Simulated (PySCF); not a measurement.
# SiH3 (silyl radical): UPBE/SBKJC (core potential)

Aim: the vertical doublet–quartet gap of SiH3 (silyl radical) at UPBE/SBKJC (core potential), from 2 runs. 

The calculation is run with PySCF 2.14.0.

11 further runs of the same task are left out: 1 that didn't finish, 10 set aside as unsound or not needed.

**Experimental background.**

The silyl radical is a pyramid of $C_{3v}$ symmetry with three Si–H bonds and an unpaired electron in a silicon orbital of mixed 3s and 3p character; the values below are compiled ones from reference works. The 3p part of that orbital appears in ESR of the radical isolated in krypton, where the $^{29}\mathrm{Si}$ anisotropic coupling constant $B$ has a magnitude of $24$ G [5]. The isotropic $^{1}\mathrm{H}$ coupling of the matrix-trapped radical is $8.1$ G [6]. In krypton the radical rotates, and the observed $g_\perp = 2.005$ and $g_\parallel = 2.007$ [5] are motional averages, not the principal values of a fixed molecule.

The pyramid inverts through a planar form, and its umbrella mode $\nu_2$ ($A_1$) lies at $727.9\ \mathrm{cm^{-1}}$ in the gas [4]. This is an anharmonic interval in a double-well potential, so a harmonic frequency computed at the pyramidal minimum should lie above it.

For the energy of the bonds, the enthalpy of formation of the gas at $298$ K is given as $205.4 \pm 13$ kJ/mol [1] and as $200.4 \pm 2.5$ kJ/mol [2], which agree within their uncertainties. The $\mathrm{H_2Si{-}H}$ dissociation energy is listed as $268$ kJ/mol [3], which is low against the usual value of about $290$ kJ/mol and is doubtful as a benchmark. Adding an electron to the half-filled orbital releases $1.406$ eV, the electron affinity [3].

Sources

[1] a printed reference work, on heats of formation of free radicals
[2] a printed reference work, on enthalpies of formation of free radicals
[3] a printed reference work, on structure and properties of AH3 type molecules
[4] a printed reference work, on vibrational frequencies of pyramidal XH3 molecules
[5] a printed reference work, on ESR of matrix-isolated Group IV hydride radicals
[6] a printed reference work, on EPR hyperfine couplings of small inorganic radicals

The runs below aren't set against these values.

### Step 1. The structure to begin with

SiH3 has 4 atoms, charge 0, and is taken as a doublet. As SMILES, `[SiH3]`. Geometry: relaxed at GFN2-xTB.

Bond lengths: Si1–H2 1.449 Å, Si1–H3 1.449 Å, Si1–H4 1.448 Å. Angles: H2–Si1–H3 115.4°, H2–Si1–H4 115.4°, H3–Si1–H4 115.3°.

### Step 2. The energy at UPBE/SBKJC (core potential)

Input file mol.xyz:

```xyz
4

Si     0.206560    -0.018900    -0.115090
H      0.587110     0.661780     1.105640
H     -0.194960    -1.401590     0.043390
H     -0.598710     0.758710    -1.033940
```

Input file job.py:

```python
from pyscf import gto, dft

mol = gto.M(
    atom='mol.xyz',
    spin=1,
    basis='sbkjc',
    ecp={'Si': 'sbkjc'},
    verbose=3,
    max_memory=1860,
)

myscf = dft.UKS(mol)
myscf.xc = 'pbe'
myscf.conv_tol = 1e-10
myscf.grids.level = 5
myscf.kernel()
if not myscf.converged:
    myscf = myscf.newton().run(myscf.mo_coeff, myscf.mo_occ)

etot = myscf.e_tot
print('E(%s) = %.9f' % ('PBE', etot))
```

Command:

```console
OMP_NUM_THREADS=1 python job.py
```

What it wrote:

```text
converged SCF energy = -5.55842383467012  <S^2> = 0.75217681  2S+1 = 2.0021756
E(PBE) = -5.558423835
```

Run time: 2.8 s. Hardware: 1 thread of Intel Xeon Platinum 8259CL at 2.50GHz (Skylake/Cascade Lake), shared host; peak memory 0.18 GiB.

### Step 3. The quartet at the same level

Input file run.py:

```python
from pyscf import gto, dft

mol = gto.M(
    atom='''
Si       0.206560      -0.018900      -0.115090
H        0.587110       0.661780       1.105640
H       -0.194960      -1.401590       0.043390
H       -0.598710       0.758710      -1.033940
''',
    charge=0,
    verbose=3,
    spin=3,
    max_memory=1860,
    ecp={'Si': 'sbkjc'},
    basis='sbkjc',
)

myscf = dft.UKS(mol, xc='pbe')
myscf.grids.level = 5
myscf.conv_tol = 1e-10
myscf.kernel()
if not myscf.converged:
    myscf = myscf.newton().run(myscf.mo_coeff, myscf.mo_occ)

e_final = myscf.e_tot
print(f'total energy: {e_final:.8f} hartree')
```

Command:

```console
OMP_NUM_THREADS=1 python run.py
```

What it wrote:

```text
WARN: HOMO 0.0757275113477263 >= LUMO -0.301283878610029

WARN: HOMO -0.0729621923794219 >= LUMO -0.387645293660281

WARN: HOMO -0.0188948746257672 >= LUMO -0.361392019698085

WARN: HOMO -0.0105955347944823 >= LUMO -0.340208841060828

WARN: HOMO -0.0131811586425798 >= LUMO -0.335271188363477

WARN: HOMO -0.0108199649012267 >= LUMO -0.329650739544698

WARN: HOMO -0.0121424404126672 >= LUMO -0.323403528237286

WARN: HOMO -0.0126848548790855 >= LUMO -0.321877958670164

WARN: HOMO -0.0127271069857476 >= LUMO -0.321765385941403

WARN: HOMO -0.0126747732628297 >= LUMO -0.321633412342498

WARN: HOMO -0.0126782340247901 >= LUMO -0.321662523336381

WARN: HOMO -0.0126767867869811 >= LUMO -0.32164525163883

WARN: HOMO -0.0126763577962477 >= LUMO -0.321646268844171

WARN: HOMO -0.0126772765616385 >= LUMO -0.321647880465045

WARN: HOMO -0.0126769850740748 >= LUMO -0.321647745123002

converged SCF energy = -5.20729594722347  <S^2> = 3.7515402  2S+1 = 4.00077
total energy: -5.20729595 hartree
```

Run time: 4.2 s. Hardware: 1 thread of Intel Xeon Platinum 8259CL at 2.50GHz (Skylake/Cascade Lake), shared host; peak memory 0.17 GiB.

### Step 4. What came out

At UPBE/SBKJC (core potential):

| quantity | value |
| --- | --- |
| doublet: total energy | -5.55842 Eh |
| doublet: dipole moment | 0.42 D |
| doublet: HOMO energy (highest over α and β) | -4.93 eV |
| doublet: LUMO energy (lowest over α and β) | -3.06 eV |
| doublet: ⟨S²⟩ | 0.752 |
| quartet: total energy | -5.20730 Eh |
| quartet: dipole moment | 0.72 D |
| quartet: HOMO energy (highest over α and β) | -0.34 eV |
| quartet: ⟨S²⟩ | 3.752 |
| vertical energy of the quartet above the doublet | 9.555 eV |

**Reading.** At this shape the quartet lies 9.55 eV (922 kJ/mol) above the doublet.
